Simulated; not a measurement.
# WF6 (tungsten hexafluoride) at PBE/def2-SVP (core potential)

Aim: the vertical ionisation energy of WF6 (tungsten hexafluoride) at PBE/def2-SVP (core potential), from 2 runs. 

The calculation is run with an electronic-structure code.

1 further run of the same task is left out (it didn't finish). Runs told in other sessions of the task aren't counted.

**Experimental background.**

The standard enthalpy of formation of gaseous $\mathrm{WF_6}$ from the elements is compiled as $-1721.7\ \mathrm{kJ\,mol^{-1}}$ [4]. A second reference work gives $-1721\ \mathrm{kJ\,mol^{-1}}$ [3], without stating the physical state; the two figures may share one origin, so their closeness is not independent confirmation.

Photoelectron spectroscopy of the gas resolves six bands, all assigned to ionisation from fluorine 2p orbitals. Four of $\pi$ type lie at $15.35$, $16.07$, $16.83$ and $17.22\ \mathrm{eV}$, and two of $\sigma$ type at $18.45$ and $19.36\ \mathrm{eV}$ [1]. The first of these is the one to set beside a calculated lowest vertical ionisation energy; the others correspond to excited states of the cation. The $\pi$ bands span $1.87\ \mathrm{eV}$, and a gap of $1.23\ \mathrm{eV}$ separates them from the first $\sigma$ band.

The electronic absorption spectrum of the gas also shows six bands, assigned to charge transfer from fluorine 2p orbitals into the empty $t_{2g}\,\pi^*$ level. Those starting from $\pi$ orbitals have maxima at $7.23$, $8.05$, $8.60$ and $8.94\ \mathrm{eV}$, and those starting from $\sigma$ orbitals at $10.03$ and $11.05\ \mathrm{eV}$ [1]. These are excitation energies of the neutral molecule. The attraction between the promoted electron and the hole left on fluorine places each of them several electronvolts below the difference between the ionisation energy of the orbital it starts from and the electron affinity, so they call for an excited-state calculation, not a subtraction of those two quantities. As compiled values, both sets of bands are better suited to testing the order and spacing of levels than to testing agreement at the level of hundredths of an electronvolt.

The electron affinity is the least certain quantity here. One compiled value is $3.51 \pm 0.1\ \mathrm{eV}$, the first of several that the reference work lists [2]. Determinations for this molecule are known to disagree by more than $1\ \mathrm{eV}$, far beyond the quoted uncertainty, so this figure is a doubtful benchmark for a calculated electron affinity.

Sources

[1] a printed reference work, on electronic spectra of transition-metal halide and oxide molecules
[2] a printed reference work, on electron affinities of high-valent halides and oxides
[3] a printed reference work, on high-valent metal fluorides as organic fluorinating agents
[4] a printed reference work, on thermochemistry of gases and solids in plasma processing

This is context; the session makes no direct comparison.

## (1) The structure to begin with

The species is WF6 (7 atoms), meant as a singlet with charge 0. As SMILES, `[F][W]([F])([F])([F])([F])[F]`. Geometry: relaxed at PBE0-D4/def2-TZVP.

Bond lengths: F1–W2 1.834 Å, W2–F3 1.834 Å, W2–F4 1.834 Å, W2–F5 1.834 Å, W2–F6 1.834 Å, W2–F7 1.834 Å. Some angles: F1–W2–F3 90.1°, F1–W2–F4 90.0°, F1–W2–F5 90.0°, F1–W2–F6 89.9°, F1–W2–F7 179.9°, F3–W2–F4 89.9°, F3–W2–F5 179.9°, F3–W2–F6 90.0°, F3–W2–F7 90.0°, F4–W2–F5 90.0°.

## (2) The energy at PBE/def2-SVP (core potential)

in.yaml

```yaml
crystal:
  periodic: [false, false, false]
  atoms:
    - symbol: F
      position_ang: [-1.052560, -0.121830, -1.496370]
    - symbol: W
      position_ang: [0.000030, -0.000000, -0.000010]
    - symbol: F
      position_ang: [-1.440140, -0.427080, 1.051380]
    - symbol: F
      position_ang: [0.416270, -1.779440, -0.149230]
    - symbol: F
      position_ang: [1.442130, 0.426350, -1.049020]
    - symbol: F
      position_ang: [-0.420310, 1.778520, 0.148430]
    - symbol: F
      position_ang: [1.054590, 0.123460, 1.494820]
basis:
  gaussian: {orbitals: def2-SVP}
hamiltonian: {xc: {name: PBE}}
accuracy: high
output: {orbitals: {seedname: orbitals}}
```

Run with:

```bash
dft run in.yaml --threads 1 --pin off --max-ram 3480MiB --events-out events.jsonl --progress --plain --runs-dir runs
```

Standard output:

```text
Warning: RAYON_NUM_THREADS=1 ignored (pool sized by the plan → 1); use --threads N
Functional definition: PBE
  name "PBE"
  parameter kappa = 0.804
  parameter beta = 0.06672455060314922
  exchange = pbe_x(kappa = kappa, mu = beta*pi^2/3)
  correlation = pbe_c(beta = beta)
2517 factors; integrals over basis functions are off by at most 6.2e-9 eV
mean field evaluation 1: about -18095.9451 eV, gradient 8.6e1 eV
mean field evaluation 2: about -17965.8743 eV, gradient 2.9e2 eV
mean field evaluation 4: about -18108.2886 eV, gradient 7.9e0 eV
mean field evaluation 8: about -18108.4249 eV, gradient 2.1e-1 eV
mean field evaluation 16: about -18108.4250 eV, gradient 4.1e-6 eV
mean field -18108.42495550 eV, -665.4723427834 hartree, gradient 3.3e-8 eV, S^2 0.000000; 0 other end points of the search recorded, 0 dependent functions left out
reference -18108.42496054 eV, -665.4723429687 hartree; 34, 34 occupied and 82, 82 virtual orbitals, 2517 factors
Total energy: -18108.42496054 eV, -665.4723429687 hartree
```

Run time: 13 s. Hardware: 1 thread of Arm Neoverse V1, shared host; peak memory 0.37 GiB.

## (3) The doublet cation at the same level

input.yaml

```yaml
basis:
  gaussian:
    orbitals: def2-SVP
crystal:
  periodic: [false, false, false]
  atoms:
    - symbol: F
      position_ang: [-1.052560, -0.121830, -1.496370]
    - symbol: W
      position_ang: [0.000030, -0.000000, -0.000010]
    - symbol: F
      position_ang: [-1.440140, -0.427080, 1.051380]
    - symbol: F
      position_ang: [0.416270, -1.779440, -0.149230]
    - symbol: F
      position_ang: [1.442130, 0.426350, -1.049020]
    - symbol: F
      position_ang: [-0.420310, 1.778520, 0.148430]
    - symbol: F
      position_ang: [1.054590, 0.123460, 1.494820]
total_charge: 1
magnetization:
  spin_polarized: true
  initial_magnetization: 1
hamiltonian:
  xc: {name: PBE}
accuracy: high
output:
  orbitals: {seedname: orbitals}
```

Run with:

```bash
dft run input.yaml --threads 1 --pin off --max-ram 3480MiB --events-out events.jsonl --progress --plain --runs-dir runs
```

Standard output, cut to the lines that bear on the results:

```text
Warning: RAYON_NUM_THREADS=1 ignored (pool sized by the plan → 1); use --threads N
[... 2 set-up lines as earlier in the session ...]
[...]
2517 factors; integrals over basis functions are off by at most 6.2e-9 eV
[...]
mean field -18094.53165625 eV, -664.9617734532 hartree, gradient 8.2e-8 eV, S^2 0.754013; 18 other end points of the search recorded, 0 dependent functions left out
reference -18094.53166201 eV, -664.9617736647 hartree; 34, 33 occupied and 82, 83 virtual orbitals, 2517 factors
Total energy: -18094.53166201 eV, -664.9617736647 hartree
```

Run time: 2.3 min. Hardware: 1 thread of Arm Neoverse V1, shared host; peak memory 0.5 GiB.

## (4) Results

At PBE/def2-SVP (core potential):

| quantity | value |
| --- | --- |
| singlet WF6: total energy | -665.47234 Eh |
| singlet WF6: HOMO energy | -10.53 eV |
| singlet WF6: LUMO energy | -5.07 eV |
| singlet WF6: HOMO–LUMO gap | 5.46 eV |
| doublet cation: total energy | -664.96177 Eh |
| doublet cation: HOMO energy (highest over α and β) | -17.32 eV |
| doublet cation: LUMO energy (lowest over α and β) | -17.27 eV |
| doublet cation: ⟨S²⟩ | 0.754 |
| vertical ionisation energy (to the doublet cation) | 13.893 eV |

Removing an electron at fixed nuclei costs 13.89 eV (1340 kJ/mol). −ε(HOMO) before ionisation, 10.53 eV, is 3.36 eV below this ionisation energy.
